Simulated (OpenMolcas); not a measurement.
# SiH (SMILES [SiH]): levels of theory compared

Wanted: a comparison of 6 runs (UHF/cc-pVDZ, UB3LYP/cc-pVDZ, UM06-2X/cc-pVDZ, USVWN5/cc-pVDZ, ROMP2/cc-pVDZ, ROCCSD(T)/cc-pVDZ) of SiH. 

Program for the calculation: OpenMolcas 26.06.

3 further runs of the same task are left out: 1 that didn't finish, 2 set aside as unsound or not needed.

**What is known from experiment.**

Silylidyne, SiH: measured properties of the free radical

All values refer to the gas-phase diatomic molecule and, apart from the plasma measurement, describe its ground state. All are taken from reference works.

Electronic spectroscopy gives the rotational constant of the X ²Π state, B_e = 7.500 cm⁻¹ [5]. For ²⁸SiH this constant corresponds to the compiled bond lengths, which are 1.520 Å [2] and 1.521 Å [3].

For the vibration, molecular spectroscopy gives a harmonic wavenumber ω_e of 2045 cm⁻¹ for ²⁸SiH [4], while another compilation has 2041.8 cm⁻¹ [2]. Both are harmonic constants, so they compare directly with a calculated harmonic frequency and not with an anharmonic fundamental.

Laser-induced fluorescence detects the radical in silane or disilane plasmas, where it is excited from X ²Π to A ²Δ at 413 nm [6]. This corresponds to a photon energy of about 3.0 eV.

The compiled dissociation energy D₀ is 3.06 eV [4]. It is counted from the lowest vibrational level, so a well depth calculated without zero-point energy should be larger by roughly 0.13 eV, which far exceeds the last digit quoted.

Compiled thermochemical data give an enthalpy of formation from the elements of 376.6 ± 8.4 kJ/mol at 298 K [1]. That uncertainty, nearly 0.1 eV, limits how closely the value can test a calculated energy.

Sources

[1] a printed reference work, on enthalpies of formation of free radicals
[2] a printed reference work, on ab initio calculations of small molecule properties
[3] a printed reference work, on bond force constants and lengths of diatomic molecules
[4] a printed reference work, on spectroscopic constants of diatomic molecules
[5] a printed reference work, on spectroscopic constants of diatomic molecules
[6] a printed reference work, on laser-induced fluorescence detection of plasma species

The runs below aren't set against these values.

### 1 The molecule

SiH has 2 atoms, charge 0, and is taken as a doublet. As SMILES, `[SiH]`. The Si1–H2 distance was set to 2.298 Å, away from the relaxed value.

### 2 A single-point energy at UHF/cc-pVDZ (run 1)

test.inp reads:

```
* HSi Hartree-Fock
&GATEWAY
BasLib=$CurrDir
Coord
2
bohr
Si     0.00000000     0.00000000    -1.46162757
H      0.00000000     0.00000000     2.88020718
Basis=cc-pVDZ
Group=NoSym
&SEWARD
&SCF
UHF
Spin=2
Thresholds=1e-10 1e-07 1e-07 1e-05
PrOrbitals=1 1
```

The basis set cc-pVDZ is read from a file made from the Basis Set Exchange's data (not shown).

Command:

```bash
$ export MOLCAS_MEM=1860
$ pymolcas test.inp > test.log
```

What it wrote:

```text
--- Start Module: gateway ---
[...]
--- Stop Module: gateway /rc=_RC_ALL_IS_WELL_ ---
--- Start Module: seward ---
[...]
      Basis functions           23
--- Stop Module: seward /rc=_RC_ALL_IS_WELL_ ---
--- Start Module: scf ---
[...]
       Convergence after  20 Iterations
[...]
::    Total SCF energy                               -289.3685140669
[...]
      Total spin, S                                     0.7141462239
[...]
      Total electronic charge=   15.000000
      Total            charge=   -0.000000
[...]
      Dipole Moment (debye):
      Origin of the operator (angstrom)=    0.0000    0.0000   -0.6936
                   X=  1.2702E-15               Y= -3.3419E-16               Z= -1.0755E+00           Total=  1.0755E+00
      Quadrupole Moment (debye*angstrom):
[...]
--- Stop Module: scf /rc=_RC_ALL_IS_WELL_ ---
[...]
```

Run time: 1.6 s. Hardware: 1 thread of Arm Neoverse V2, shared host; peak memory 0.37 GiB.

### 3 A single-point energy at UB3LYP/cc-pVDZ (run 2)

test.inp reads:

```
>>> EXPORT MOLCAS_PRINT=2

&GATEWAY
  BasLib = $CurrDir
  Coord
  2
  bohr
  Si     0.00000000     0.00000000    -1.46162757
  H      0.00000000     0.00000000     2.88020718
  Basis = cc-pVDZ
  Group = NoSym

&SEWARD
  GridInput
  Grid=UltraFine
  End of Grid

&SCF
  UHF
  Spin = 2
  KSDFT = B3LYP
  Thresholds = 1e-10 1e-07 1e-07 1e-05
  PrOrbitals = 1 1
```

The basis set cc-pVDZ is read from a file made from the Basis Set Exchange's data (not shown).

Command:

```bash
$ export MOLCAS_MEM=1860
$ pymolcas test.inp > test.log
```

What it wrote:

```text
--- Start Module: gateway ---
[...]
--- Stop Module: gateway /rc=_RC_ALL_IS_WELL_ ---
--- Start Module: seward ---
[...]
      Basis functions           23
--- Stop Module: seward /rc=_RC_ALL_IS_WELL_ ---
--- Start Module: scf ---
[...]
       Convergence after  14 Iterations
[...]
::    Total KS-DFT energy                            -289.9484221746
[...]
      Total spin, S                                     0.5073588828
[...]
      Total electronic charge=   15.000000
      Total            charge=   -0.000000
[...]
      Dipole Moment (debye):
      Origin of the operator (angstrom)=    0.0000    0.0000   -0.6936
                   X=  1.2068E-15               Y= -1.7708E-15               Z= -1.8332E+00           Total=  1.8332E+00
      Quadrupole Moment (debye*angstrom):
[...]
--- Stop Module: scf /rc=_RC_ALL_IS_WELL_ ---
[...]
```

Wall time 4.2 s (1 thread of Arm Neoverse V2, shared host); peak memory 0.37 GiB.

Runs 3 to 5 aren't shown in full; the table further down has their settings and results.

### 4 The energy at ROCCSD(T)/cc-pVDZ (run 6)

test.inp reads:

```
* HSi CCSD(T)

&gateway
 baslib=$CurrDir
 coord
 2
 bohr
 Si     0.00000000     0.00000000    -1.46162757
 H      0.00000000     0.00000000     2.88020718
 basis=cc-pVDZ
 group=NoSym

&seward

&scf
 uhf
 spin=2
 thresholds=1e-10 1e-07 1e-07 1e-05
 prorbitals=1 1

&rasscf
 fileorb=$Project.UnaOrb
 spin=2
 nactel=1 0 0
 inactive=7
 ras2=1
 outorbitals=Canonical
 orblisting=Nothing

&motra
 jobiph
 frozen=5

&ccsdt
 cct
 triples=3
 iterations=80
 accuracy=1e-08
 extrapolation=5 4
```

The basis set cc-pVDZ is read from a file made from the Basis Set Exchange's data (not shown).

Command:

```bash
$ export MOLCAS_MEM=1860
$ pymolcas test.inp > test.log
```

What it wrote:

```text
--- Start Module: gateway ---
[...]
--- Stop Module: gateway /rc=_RC_ALL_IS_WELL_ ---
[...]
      Basis functions           23
[...]
       Convergence after  20 Iterations
[...]
::    Total SCF energy                               -289.3685140669
[...]
      Total spin, S                                     0.7141462239
[...]
      Number of active orbitals                  1
[...]
      Spin quantum number                      0.5
[...]
      Active orbitals                            1
[...]
      Number of CSFs                             1
[...]
      Number of root(s) required                 1
[...]
      Convergence after 10 iterations
[...]
      printout of CI-coefficients larger than  0.05 for root  1
      energy=    -289.355595
      conf/sym  1     Coeff  Weight
             1  u   1.00000 1.00000
      Natural orbitals and occupation numbers for root  1
      sym 1:   1.000000
      ************************************************************************************************************************
      *                                                    Final results                                                     *
[...]
::    RASSCF root number  1 Total energy:   -289.35559458
[...]
      Total electronic charge=   15.000000
      Total            charge=   -0.000000
[...]
      Dipole Moment (debye):
      Origin of the operator (angstrom)=    0.0000    0.0000   -0.6936
                   X=  2.8814E-13               Y= -5.8202E-13               Z= -2.2577E+00           Total=  2.2577E+00
      Quadrupole Moment (debye*angstrom):
[...]
--- Start Module: motra ---
[...]
--- Start Module: ccsdt ---
[...]
      Convergence after                    20  Iterations
      Total energy (diff) :    -289.45996834       0.00000001
[...]
 METHOD                       : CCSD+T(CCSD)+<T3(1)WT1>+<T3(1)UT2> = CCSD(T)
[...]
       CCSD     =      -289.4599683372271
[...]
```

Wall time 2.3 s (1 thread of Arm Neoverse V2, shared host); peak memory 0.37 GiB.

### 5 All runs side by side

| run | level | integration grid | frozen core orbitals | energy (Eh) | dipole moment (D) | HOMO energy (eV) | LUMO energy (eV) | wall time |
| --- | --- | --- | --- | --- | --- | --- | --- | --- |
| 1 | UHF/cc-pVDZ | – | – | -289.368514 | 1.08 | -8.41 | -0.18 | 1.6 s |
| 2 | UB3LYP/cc-pVDZ | UltraFine | – | -289.948422 | 1.83 | -5.57 | -3.74 | 4.2 s |
| 3 | UM06-2X/cc-pVDZ | UltraFine | – | -289.894333 | 1.91 | -6.51 | -2.64 | 5.4 s |
| 4 | USVWN5/cc-pVDZ | UltraFine | – | -288.750682 | 1.49 | -4.67 | -4.67 | 3.3 s |
| 5 | ROMP2/cc-pVDZ | – | 5 | -289.431192 | – | – | – | 2.2 s |
| 6 | ROCCSD(T)/cc-pVDZ | – | 5 | -289.463340 | – | – | – | 2.3 s |

### 6 Summary of results

```
             quantity          value
  run 6: total energy  -289.46334 Eh
run 6: (T) correction      -3.37 mEh
```

In words: Over runs 1, 2, 3, 4 the dipole moment (its size) runs from 1.08 D (UHF/cc-pVDZ) to 1.91 D (UM06-2X/cc-pVDZ). Totals of different functionals can't be ranked against each other. Spin contamination of the reference: run 1 ⟨S²⟩ = 1.22. All runs together took 19 s, the longest 5.4 s.
